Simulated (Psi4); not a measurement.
# NClO (nitrosyl chloride) at B2PLYP/cc-pVTZ (density fitting for correlation), part 2 of 2

Psi4 1.11. The steps go on from the part before.

## (3) The doublet cation, same level

Contents of input.json:

```json
{
  "schema_name": "qcschema_input",
  "schema_version": 1,
  "molecule": {
    "schema_name": "qcschema_molecule",
    "schema_version": 2,
    "symbols": ["O", "N", "Cl"],
    "geometry": [1.8898773, -0.63935104, 0.97109246, 0.09836024, -1.1329853, -0.06772778, -1.98823755, 1.77237413, -0.90336468],
    "molecular_charge": 1,
    "molecular_multiplicity": 2,
    "fix_symmetry": "c1",
    "fix_com": true,
    "fix_orientation": true
  },
  "driver": "energy",
  "model": {
    "method": "b2plyp",
    "basis": "cc-pVTZ"
  },
  "keywords": {
    "reference": "uks",
    "puream": true,
    "e_convergence": 1e-09,
    "d_convergence": 1e-08,
    "scf_type": "pk",
    "dft_radial_points": 99,
    "dft_spherical_points": 590,
    "num_frozen_docc": 7,
    "maxiter": 100
  }
}
```

Launch:

```
$ psi4 --qcschema input.json -n 1 --memory 1600MB
```

stdout:

```text
Psi4 1.11 release

   => Loading Basis Set <=

    Name: CC-PVTZ
    Role: ORBITAL
    Keyword: BASIS

         ---------------------------------------------------------
                                   SCF
                              UKS Reference
                        1 Threads,   1525 MiB Core
         ---------------------------------------------------------

  ==> Geometry <==

    Molecular point group: c1
    Full point group: C1

    Geometry (in Bohr), charge = 1, multiplicity = 2:

       Center              X                  Y                   Z               Mass
    ------------   -----------------  -----------------  -----------------  -----------------
         O            1.889877300000    -0.639351040000     0.971092460000    15.994914619570
         N            0.098360240000    -1.132985300000    -0.067727780000    14.003074004430
         CL          -1.988237550000     1.772374130000    -0.903364680000    34.968852682000

  Running in c1 symmetry.

  Rotational constants: A =      2.94110  B =      0.17050  C =      0.16116 [cm^-1]
  Rotational constants: A =  88171.90611  B =   5111.47915  C =   4831.39477 [MHz]
  Nuclear repulsion =   86.249462504847060

  Charge       = 1
  Multiplicity = 2
  Electrons    = 31
  Nalpha       = 16
  Nbeta        = 15

  ==> Algorithm <==

  SCF Algorithm Type is PK.
  DIIS enabled.
  MOM disabled.
  Fractional occupation disabled.
  Guess Type is SAD.
  Energy threshold   = 1.00e-09
  Density threshold  = 1.00e-08
  Integral threshold = 1.00e-12

  ==> Primary Basis <==

  Basis Set: CC-PVTZ
    Blend: CC-PVTZ
    Number of shells: 32
    Number of basis functions: 94
    Number of Cartesian functions: 109
    Spherical Harmonics?: true
    Max angular momentum: 3

  ==> DFT Potential <==

   => LibXC <=

    Version 7.1.2

   => Composite Functional: B2PLYP <=

    B2PLYP Double Hybrid Exchange-Correlation Functional

    Deriv               =              1
    GGA                 =           TRUE
    Meta                =          FALSE

    Exchange Hybrid     =           TRUE
    MP2 Hybrid          =           TRUE

   => Exchange Functionals <=

    0.4700     XC_GGA_X_B88

   => Exact (HF) Exchange <=

    0.5300               HF

   => Correlation Functionals <=

    0.7300     XC_GGA_C_LYP

   => MP2 Correlation <=

    0.2700       MP2

   => LibXC Density Thresholds  <==

    XC_GGA_C_LYP:  1.00E-14
    XC_GGA_X_B88:  1.00E-15

   => Molecular Quadrature <=

    Radial Scheme          =       TREUTLER
    Pruning Scheme         =           NONE
    Nuclear Scheme         =       TREUTLER

    Blocking Scheme        =         OCTREE
    BS radius alpha        =              1
    Pruning alpha          =              1
    Radial Points          =             99
    Spherical Points       =            590
    Total Points           =         164312
    Total Blocks           =           1262
    Max Points             =            256
    Max Functions          =             94
    Weights Tolerance      =       1.00E-15

  ==> Integral Setup <==

  Using in-core PK algorithm.
   Calculation information:
      Number of atoms:                   3
      Number of AO shells:              32
      Number of primitives:            112
      Number of atomic orbitals:       109
      Number of basis functions:        94

      Integral cutoff                 1.00e-12
      Number of threads:                 1

  Performing in-core PK
  Using 19940690 doubles for integral storage.
  We computed 139211 shell quartets total.
  Whereas there are 139656 unique shell quartets.

  ==> DiskJK: Disk-Based J/K Matrices <==

    J tasked:                  Yes
    K tasked:                  Yes
    wK tasked:                  No
    Memory [MiB]:              745
    Schwarz Cutoff:          1E-12

  Cached 100.0% of DFT collocation blocks in 0.390 [GiB].

  Minimum eigenvalue in the overlap matrix is 2.3350606426E-03.
  Reciprocal condition number of the overlap matrix is 5.5542375733E-04.
    Using symmetric orthogonalization.

  ==> Pre-Iterations <==

  SCF Guess: Superposition of Atomic Densities via on-the-fly atomic UHF (no occupation information).

   -------------------------
    Irrep   Nso     Nmo
   -------------------------
     A         94      94
   -------------------------
    Total      94      94
   -------------------------

  ==> Iterations <==

                        Total Energy        Delta E     RMS |[F,P]|

   @UKS iter SAD:  -589.26766651371383   -5.89268e+02   0.00000e+00
   @UKS iter   1:  -589.24109326152256    2.65733e-02   4.30893e-03 DIIS/ADIIS
   @UKS iter   2:  -589.17369854913977    6.73947e-02   6.59724e-03 DIIS/ADIIS
   @UKS iter   3:  -589.32892392093981   -1.55225e-01   7.48318e-04 DIIS/ADIIS
   @UKS iter   4:  -589.33087264051937   -1.94872e-03   6.53808e-04 DIIS/ADIIS
   @UKS iter   5:  -589.33263357302155   -1.76093e-03   1.84037e-04 DIIS/ADIIS
   @UKS iter   6:  -589.33302283584510   -3.89263e-04   8.80820e-05 DIIS
   @UKS iter   7:  -589.33320205271843   -1.79217e-04   4.24452e-05 DIIS
   @UKS iter   8:  -589.33327228235339   -7.02296e-05   3.25061e-05 DIIS
   @UKS iter   9:  -589.33333642937077   -6.41470e-05   2.46336e-05 DIIS
   @UKS iter  10:  -589.33339675736534   -6.03280e-05   1.81310e-05 DIIS
   @UKS iter  11:  -589.33343513755540   -3.83802e-05   1.56189e-05 DIIS
   @UKS iter  12:  -589.33347030425125   -3.51667e-05   1.27789e-05 DIIS
   @UKS iter  13:  -589.33350020492549   -2.99007e-05   9.83952e-06 DIIS
   @UKS iter  14:  -589.33352188989545   -2.16850e-05   7.26039e-06 DIIS
   @UKS iter  15:  -589.33353289835372   -1.10085e-05   5.39844e-06 DIIS
   @UKS iter  16:  -589.33353804181343   -5.14346e-06   3.92133e-06 DIIS
   @UKS iter  17:  -589.33353967273604   -1.63092e-06   8.87385e-07 DIIS
   @UKS iter  18:  -589.33353977850811   -1.05772e-07   3.60044e-07 DIIS
   @UKS iter  19:  -589.33353978157152   -3.06341e-09   1.03683e-07 DIIS
   @UKS iter  20:  -589.33353978252671   -9.55197e-10   7.22691e-08 DIIS
   @UKS iter  21:  -589.33353978260743   -8.07177e-11   1.81805e-08 DIIS
   @UKS iter  22:  -589.33353978261425   -6.82121e-12   9.12676e-09 DIIS
  Energy and wave function converged.

  ==> Post-Iterations <==

   Electrons on quadrature grid:
      Nalpha   =   15.9999999543 ; deviation = -4.571e-08
      Nbeta    =   14.9999999599 ; deviation = -4.007e-08
      Ntotal   =   30.9999999142 ; deviation = -8.578e-08

   @Spin Contamination Metric:   5.619941512E-02
   @S^2 Expected:                7.500000000E-01
   @S^2 Observed:                8.061994151E-01
   @S   Expected:                5.000000000E-01
   @S   Observed:                5.000000000E-01

    Orbital Energies [Eh]
    ---------------------

    Alpha Occupied:

       1A   -103.279839     2A    -20.270049     3A    -15.429541
       4A    -10.262668     5A     -7.914596     6A     -7.893451
       7A     -7.892678     8A     -1.803449     9A     -1.286168
      10A     -1.140078    11A     -0.994109    12A     -0.966475
      13A     -0.953873    14A     -0.714523    15A     -0.688009
      16A     -0.687266

    Alpha Virtual:

      17A     -0.376292    18A     -0.336143    19A      0.011158
      20A      0.117105    21A      0.148950    22A      0.163997
      23A      0.175958    24A      0.196456    25A      0.197864
      26A      0.228211    27A      0.246664    28A      0.256907
      29A      0.304059    30A      0.325744    31A      0.341964
      32A      0.405467    33A      0.422122    34A      0.510056
      35A      0.602482    36A      0.784715    37A      0.893581
      38A      0.895750    39A      1.033136    40A      1.137104
      41A      1.309838    42A      1.364998    43A      1.413047
      44A      1.698871    45A      1.731746    46A      1.736371
      47A      1.742435    48A      1.787045    49A      1.814371
      50A      1.835767    51A      1.901464    52A      1.919964
      53A      1.924562    54A      1.930260    55A      2.014202
      56A      2.036823    57A      2.050401    58A      2.057034
      59A      2.060657    60A      2.182264    61A      2.309757
      62A      2.654371    63A      2.805465    64A      3.208341
      65A      3.398307    66A      3.485403    67A      3.551767
      68A      3.610078    69A      3.700980    70A      3.770018
      71A      3.851601    72A      3.861449    73A      3.984938
      74A      4.137943    75A      4.292643    76A      4.314758
      77A      4.512846    78A      4.541053    79A      4.678148
      80A      4.836570    81A      4.879368    82A      4.932236
      83A      5.399042    84A      5.426155    85A      6.000757
      86A      6.011010    87A      6.228521    88A      6.275233
      89A      6.325463    90A      6.811789    91A      6.831458
      92A      6.975177    93A      7.139122    94A     14.101620

    Beta Occupied:

       1A   -103.274467     2A    -20.256433     3A    -15.426703
       4A    -10.257542     5A     -7.894922     6A     -7.890794
       7A     -7.887910     8A     -1.785255     9A     -1.244084
      10A     -1.103733    11A     -0.945317    12A     -0.944351
      13A     -0.918182    14A     -0.677372    15A     -0.671695

    Beta Virtual:

      16A     -0.447658    17A     -0.367253    18A     -0.280803
      19A      0.021427    20A      0.140328    21A      0.152392
      22A      0.173478    23A      0.192514    24A      0.210849
      25A      0.225983    26A      0.232177    27A      0.254514
      28A      0.273688    29A      0.316755    30A      0.335009
      31A      0.365275    32A      0.427515    33A      0.427628
      34A      0.517232    35A      0.614689    36A      0.792904
      37A      0.898080    38A      0.908823    39A      1.045770
      40A      1.154752    41A      1.331669    42A      1.378008
      43A      1.429487    44A      1.721439    45A      1.735381
      46A      1.759673    47A      1.762167    48A      1.795816
      49A      1.829929    50A      1.860167    51A      1.922169
      52A      1.922799    53A      1.929293    54A      1.948242
      55A      2.032286    56A      2.059012    57A      2.063236
      58A      2.071771    59A      2.076568    60A      2.201286
      61A      2.331949    62A      2.654165    63A      2.824064
      64A      3.213743    65A      3.407284    66A      3.512206
      67A      3.558665    68A      3.625518    69A      3.696847
      70A      3.772348    71A      3.857254    72A      3.867000
      73A      3.998993    74A      4.141747    75A      4.299677
      76A      4.323469    77A      4.525930    78A      4.545676
      79A      4.688175    80A      4.854469    81A      4.902911
      82A      4.947336    83A      5.414831    84A      5.442675
      85A      6.038864    86A      6.048464    87A      6.242521
      88A      6.283652    89A      6.355402    90A      6.814863
      91A      6.846120    92A      6.984131    93A      7.150942
      94A     14.110827

    Final Occupation by Irrep:
              A
    DOCC [    15 ]
    SOCC [     1 ]
    NA   [    16 ]
    NB   [    15 ]

  @UKS Final Energy:  -589.33353978261425

   => Energetics <=

    Nuclear Repulsion Energy =             86.2494625048470596
    One-Electron Energy =                -973.0611117316291256
    Two-Electron Energy =                 318.0922945801699484
    DFT Exchange-Correlation Energy =     -20.6141851360022521
    Empirical Dispersion Energy =           0.0000000000000000
    VV10 Nonlocal Energy =                  0.0000000000000000
    Total Energy =                       -589.3335397826143662

  UHF NO Occupations:
  HONO-2 :   14  A 1.9987209
  HONO-1 :   15  A 1.9744666
  HONO-0 :   16  A 1.0000000
  LUNO+0 :   17  A 0.0255334
  LUNO+1 :   18  A 0.0012791
  LUNO+2 :   19  A 0.0006573
  LUNO+3 :   20  A 0.0004884

Computation Completed

Properties will be evaluated at   0.000000,   0.000000,   0.000000 [a0]

Properties computed using the SCF density matrix

 Multipole Moments:

 ------------------------------------------------------------------------------------
     Multipole            Electronic (a.u.)      Nuclear  (a.u.)        Total (a.u.)
 ------------------------------------------------------------------------------------

 L = 1.  Multiply by 2.5417464519 to convert [e a0] to [Debye]
 Dipole X            :         17.8227746          -17.9924983           -0.1697237
 Dipole Y            :        -16.9631774           17.0846548            0.1214773
 Dipole Z            :          7.9822315           -8.0625543           -0.0803229
 Magnitude           :                                                    0.2236396

 ------------------------------------------------------------------------------------

	total time  =         24 seconds =       0.40 minutes

   => Loading Basis Set <=

    Name: (CC-PVTZ AUX)
    Role: RIFIT
    Keyword: DF_BASIS_MP2

	 --------------------------------------------------------
	                          DF-MP2
	      2nd-Order Density-Fitted Moller-Plesset Theory
	              UMP2 Wavefunction,   1 Threads

	 --------------------------------------------------------

	 --------------------------------------------------------
	                 NBF =    94, NAUX =   284
	 --------------------------------------------------------
	   CLASS    FOCC     OCC    AOCC    AVIR     VIR    FVIR
	   ALPHA       7      16       9      78      78       0
	    BETA       7      15       8      79      79       0
	 --------------------------------------------------------

	-----------------------------------------------------------
	 ==================> DF-MP2 Energies <====================
	-----------------------------------------------------------
	 Reference Energy          =    -589.3335397826142525 [Eh]
	 Singles Energy            =      -0.0000000000000000 [Eh]
	 Same-Spin Energy          =      -0.1998000277689784 [Eh]
	 Opposite-Spin Energy      =      -0.5522589503948810 [Eh]
	 Correlation Energy        =      -0.7520589781638594 [Eh]
	 Total Energy              =    -590.0855987607781117 [Eh]
	-----------------------------------------------------------
	 ================> DF-SCS-MP2 Energies <==================
	-----------------------------------------------------------
	 SCS Same-Spin Scale       =       0.3333333333333333 [-]
	 SCS Opposite-Spin Scale   =       1.2000000000000000 [-]
	 SCS Same-Spin Energy      =      -0.0666000092563261 [Eh]
	 SCS Opposite-Spin Energy  =      -0.6627107404738573 [Eh]
	 SCS Correlation Energy    =      -0.7293107497301834 [Eh]
	 SCS Total Energy          =    -590.0628505323444415 [Eh]
	-----------------------------------------------------------

    B2PLYP Energy Summary
    ---------------------
    DFT Reference Energy                  =  -589.3335397826142525
    Scaled MP2 Correlation                =    -0.2030559241042420
    @Final double-hybrid DFT total energy =  -589.5365957067184581

	total time  =          0 seconds =       0.00 minutes

    Psi4 run time: 0:00:24.45
```

The result, in JSON:

```text
{
 "driver": "energy",
 "model": {
  "method": "b2plyp",
  "basis": "cc-pVTZ"
 },
 "success": true,
 "return_result": -589.5365957067185,
 "properties": {
  "calcinfo_nbasis": 94,
  "calcinfo_nmo": 94,
  "calcinfo_nalpha": 16,
  "calcinfo_nbeta": 15,
  "calcinfo_natom": 3,
  "nuclear_repulsion_energy": 86.24946250484706,
  "return_energy": -589.5365957067185,
  "scf_one_electron_energy": -973.0611117316291,
  "scf_two_electron_energy": 318.09229458016995,
  "scf_xc_energy": -20.614185136002252,
  "scf_dipole_moment": [-0.16972371030242428, 0.12147734218626027, -0.08032288639865826],
  "scf_total_energy": -589.3335397826143,
  "scf_iterations": 22
 }
}
```

Run time: 26 s. Hardware: 1 thread of Intel Xeon Platinum 8259CL at 2.50GHz (Skylake/Cascade Lake), shared host; peak memory 0.96 GiB.

## (4) Summary of results

What follows sums up all 2 parts.

Level: B2PLYP/cc-pVTZ (density fitting for correlation), 7 core orbitals frozen.

| quantity | value |
| --- | --- |
| singlet NClO: total energy | -589.94858 Eh |
| singlet NClO: HOMO energy (SCF part's orbitals) | -9.71 eV |
| singlet NClO: LUMO energy (SCF part's orbitals) | -1.83 eV |
| singlet NClO: HOMO–LUMO gap (SCF part's orbitals) | 7.88 eV |
| doublet cation: total energy | -589.53660 Eh |
| doublet cation: HOMO energy (SCF part's orbitals) (highest over α and β) | -18.28 eV |
| doublet cation: LUMO energy (SCF part's orbitals) (lowest over α and β) | -12.18 eV |
| doublet cation: ⟨S²⟩ | 0.806 |
| vertical ionisation energy (to the doublet cation) | 11.211 eV |

**Reading.** Removing an electron at fixed nuclei costs 11.21 eV (259 kcal/mol). −ε(HOMO) before ionisation, 9.71 eV, is 1.50 eV below this ionisation energy.
